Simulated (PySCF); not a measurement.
# AsF3 (arsenic trifluoride) at HF/STO-3G

Aim: the vertical singlet–triplet gap of AsF3 (arsenic trifluoride) at HF/STO-3G, from 2 runs. 

The results are computed with PySCF 2.14.0.

2 further runs of the same task are left out: 2 set aside as unsound or not needed. Runs told in other sessions of the task aren't counted.

**What is known from experiment.**

Arsenic trifluoride is a pyramidal molecule of C₃ᵥ symmetry. The values below are for the gas and are taken from reference works.

The As–F bond length is given as 1.706 Å [8], as 1.710 Å from electron diffraction and microwave work [7], and, in an older value, as 1.712 ± 0.005 Å [9]. The F–As–F angle is given as 95.8° [5], 95.9°, again from electron diffraction and microwave work [7], and 96.2° [6]. These values span 0.006 Å and 0.4°. A rotational constant of 0.1961011 cm⁻¹ is listed [10]; its size matches B, for rotation about an axis perpendicular to the threefold axis. Arsenic and fluorine each have a single stable isotope, so it refers to one isotopologue.

The vibrational frequencies are 738.5 cm⁻¹ for the symmetric stretch ν₁ (A₁), 336.8 cm⁻¹ for the symmetric bend ν₂ (A₁), 698.8 cm⁻¹ for the degenerate stretch ν₃ (E) and 262.0 cm⁻¹ for the degenerate bend ν₄ (E) [4]. Anharmonicity places observed stretching fundamentals below the harmonic frequencies, here by roughly 1%, which is far more than the last quoted digit.

The electric dipole moment is 2.59 ± 0.05 D [3]. In the ultraviolet photoelectron spectrum the first band, assigned to ionisation from an a₁ orbital, has a vertical energy of 13.00 eV [11].

The enthalpy of formation of the gas from the elements is −187.80 kcal/mol at 298 K and −186.82 kcal/mol at 0 K [2]. An older compilation gives −218.3 kcal/mol at 25 °C [1]; this is about 30 kcal/mol more negative than the usual value, near −188 kcal/mol, and is doubtful. Zero-point energy is greater in the molecule than in the elements from which it forms, so a static reaction energy should be more negative than the 0 K enthalpy, by roughly 2 kcal/mol.

Sources

[1] a printed reference work, on standard heats of formation of inorganic compounds
[2] a printed reference work, on standard thermochemical data for arsenic and barium compounds
[3] a printed reference work, on gas-phase electric dipole moments of inorganic molecules
[4] a printed reference work, on vibrational frequencies of pyramidal inorganic molecules and ions
[5] a printed reference work, on bond angles and electron pair repulsion in molecules
[6] a printed reference work, on shapes of AB3 molecules and bond angles
[7] a printed reference work, on gas-phase structures of small inorganic molecules
[8] a printed reference work, on bond lengths and angles of gas-phase molecules
[9] a printed reference work, on bonding and structure of organoarsenic and organoantimony compounds
[10] a printed reference work, on rotational constants and geometries of four-atomic molecules
[11] a printed reference work, on ultraviolet photoelectron ionization energies of small molecules

This is context; the session makes no direct comparison.

## (1) The structure to begin with

AsF3: 4 atoms, total charge 0, spin state singlet. As SMILES, `F[As](F)F`. Geometry: a GFN2-xTB relaxation, a rough one for these elements and not checked as a minimum.

Bond lengths: F1–As2 1.720 Å, As2–F3 1.720 Å, As2–F4 1.720 Å. Angles: F1–As2–F3 92.9°, F1–As2–F4 92.8°, F3–As2–F4 92.8°.

## (2) The energy at HF/STO-3G

File input.py:

```python
# arsenic trifluoride
from pyscf import gto, scf

system = gto.M(
    atom='F -0.422490 0.400770 1.336680; As -0.493240 -0.488210 -0.134190; F 1.191490 -0.833320 -0.106760; F -0.275770 0.920760 -1.095730',
    max_memory=1860,
    charge=0,
    basis='sto-3g',
    verbose=4,
)

hf = scf.RHF(system)
hf.conv_tol = 1e-10
hf.kernel()
if not hf.converged:
    hf = hf.newton().run(hf.mo_coeff, hf.mo_occ)

etot = hf.e_tot
print('E = %.10f Eh' % etot)
```

The run is started by

```
OMP_NUM_THREADS=1 python input.py
```

Output:

```text
PySCF version 2.14.0

[INPUT] num. atoms = 4
[INPUT] num. electrons = 60
[INPUT] charge = 0
[INPUT] spin (= nelec alpha-beta = 2S) = 0
[INPUT] symmetry False subgroup None
[INPUT] Mole.unit = angstrom
[INPUT] Symbol           X                Y                Z      unit          X                Y                Z       unit  Magmom
[INPUT]  1 F     -0.422490000000   0.400770000000   1.336680000000 AA   -0.798390390367   0.757345538942   2.525959116184 Bohr   0.0
[INPUT]  2 As    -0.493240000000  -0.488210000000  -0.134190000000 AA   -0.932088513680  -0.922583191274  -0.253582348655 Bohr   0.0
[INPUT]  3 F      1.191490000000  -0.833320000000  -0.106760000000 AA    2.251589780158  -1.574746574123  -0.201747161059 Bohr   0.0
[INPUT]  4 F     -0.275770000000   0.920760000000  -1.095730000000 AA   -0.521129773371   1.739984226455  -2.070629606470 Bohr   0.0

nuclear repulsion = 325.749790939984
number of shells = 17
number of NR pGTOs = 99
number of NR cGTOs = 33
basis = sto-3g
ecp = {}

******** <class 'pyscf.scf.hf.RHF'> ********
method = RHF
initial guess = minao
damping factor = 0
level_shift factor = 0
DIIS = <class 'pyscf.scf.diis.CDIIS'>
diis_start_cycle = 1
diis_space = 8
diis_damp = 0
SCF conv_tol = 1e-10
SCF conv_tol_grad = None
SCF max_cycles = 50
direct_scf = True
direct_scf_tol = 1e-13
Set gradient conv threshold to 1e-05
Initial guess from minao.
init E= -2500.25077736768
  HOMO = -0.603681843413928  LUMO = -0.151334965018434  gap/eV = 12.30899
cycle= 1 E= -2503.30669877153  delta_E= -3.06  |g|= 0.394  |ddm|= 2.58
  HOMO = -0.306145239372491  LUMO = 0.306734010377357  gap/eV = 16.67729
cycle= 2 E= -2503.38420340859  delta_E= -0.0775  |g|= 0.0888  |ddm|= 0.817
  HOMO = -0.314565780089408  LUMO = 0.33351581741286  gap/eV = 17.63520
cycle= 3 E= -2503.38917741333  delta_E= -0.00497  |g|= 0.0319  |ddm|= 0.177
  HOMO = -0.314762298042395  LUMO = 0.337186174828822  gap/eV = 17.74042
cycle= 4 E= -2503.39023271152  delta_E= -0.00106  |g|= 0.00675  |ddm|= 0.113
  HOMO = -0.313828956398119  LUMO = 0.338256297697057  gap/eV = 17.74414
cycle= 5 E= -2503.3902816454  delta_E= -4.89e-05  |g|= 0.000673  |ddm|= 0.0273
  HOMO = -0.313852956609555  LUMO = 0.338255466070713  gap/eV = 17.74477
cycle= 6 E= -2503.39028203643  delta_E= -3.91e-07  |g|= 8.51e-05  |ddm|= 0.00221
  HOMO = -0.313840522245173  LUMO = 0.338254281103284  gap/eV = 17.74440
cycle= 7 E= -2503.39028204323  delta_E= -6.8e-09  |g|= 2.03e-05  |ddm|= 0.000295
  HOMO = -0.31384368778882  LUMO = 0.338254560972574  gap/eV = 17.74450
cycle= 8 E= -2503.39028204367  delta_E= -4.34e-10  |g|= 6.27e-06  |ddm|= 6.96e-05
  HOMO = -0.313845099975593  LUMO = 0.338254200017245  gap/eV = 17.74453
cycle= 9 E= -2503.39028204372  delta_E= -4.96e-11  |g|= 3.38e-07  |ddm|= 2.71e-05
  HOMO = -0.313845105624093  LUMO = 0.338254199798879  gap/eV = 17.74453
Extra cycle  E= -2503.39028204371  delta_E= 7.28e-12  |g|= 1.16e-07  |ddm|= 6.02e-07
converged SCF energy = -2503.39028204371
E = -2503.3902820437 Eh
```

Wall time 0.6 s (1 thread of Arm Neoverse V2, shared host); peak memory 0.1 GiB.

## (3) The triplet, same level

File calc.py:

```python
from pyscf import gto

mol = gto.M(
    atom='''
F   -0.422490   0.400770   1.336680
As  -0.493240  -0.488210  -0.134190
F    1.191490  -0.833320  -0.106760
F   -0.275770   0.920760  -1.095730
''',
    verbose=3,
    spin=2,
    max_memory=1860,
    basis='sto-3g',
)

mf = mol.UHF()
mf.conv_tol = 1e-10
mf.kernel()
if not mf.converged:
    mf = mf.newton().run(mf.mo_coeff, mf.mo_occ)

energy = mf.e_tot
print('Final energy', energy)
```

The run is started by

```
OMP_NUM_THREADS=1 python calc.py
```

Output:

```text
WARN: HOMO -0.151334965018434 >= LUMO -0.603681843413928

converged SCF energy = -2503.13728209266  <S^2> = 2.0079258  2S+1 = 3.0052792
Final energy -2503.1372820926617
```

Wall time 0.87 s (1 thread of Arm Neoverse V2, shared host); peak memory 0.12 GiB.

## (4) Results

At HF/STO-3G:

| quantity | value |
| --- | --- |
| singlet: total energy | -2503.39028 Eh |
| singlet: dipole moment | 1.62 D |
| singlet: HOMO energy | -8.54 eV |
| singlet: LUMO energy | 9.20 eV |
| singlet: HOMO–LUMO gap | 17.74 eV |
| triplet: total energy | -2503.13728 Eh |
| triplet: dipole moment | 1.62 D |
| triplet: HOMO energy (highest over α and β) | -1.62 eV |
| triplet: LUMO energy (lowest over α and β) | 3.35 eV |
| triplet: ⟨S²⟩ | 2.008 |
| vertical energy of the triplet above the singlet | 6.884 eV |

What this shows: At this shape the triplet lies 6.88 eV (664 kJ/mol) above the singlet. In a minimal basis such a difference can be off by several eV, whatever the method. Mulliken charges (singlet) run from -0.30 on F4 to +0.89 on As2; they depend strongly on the basis.
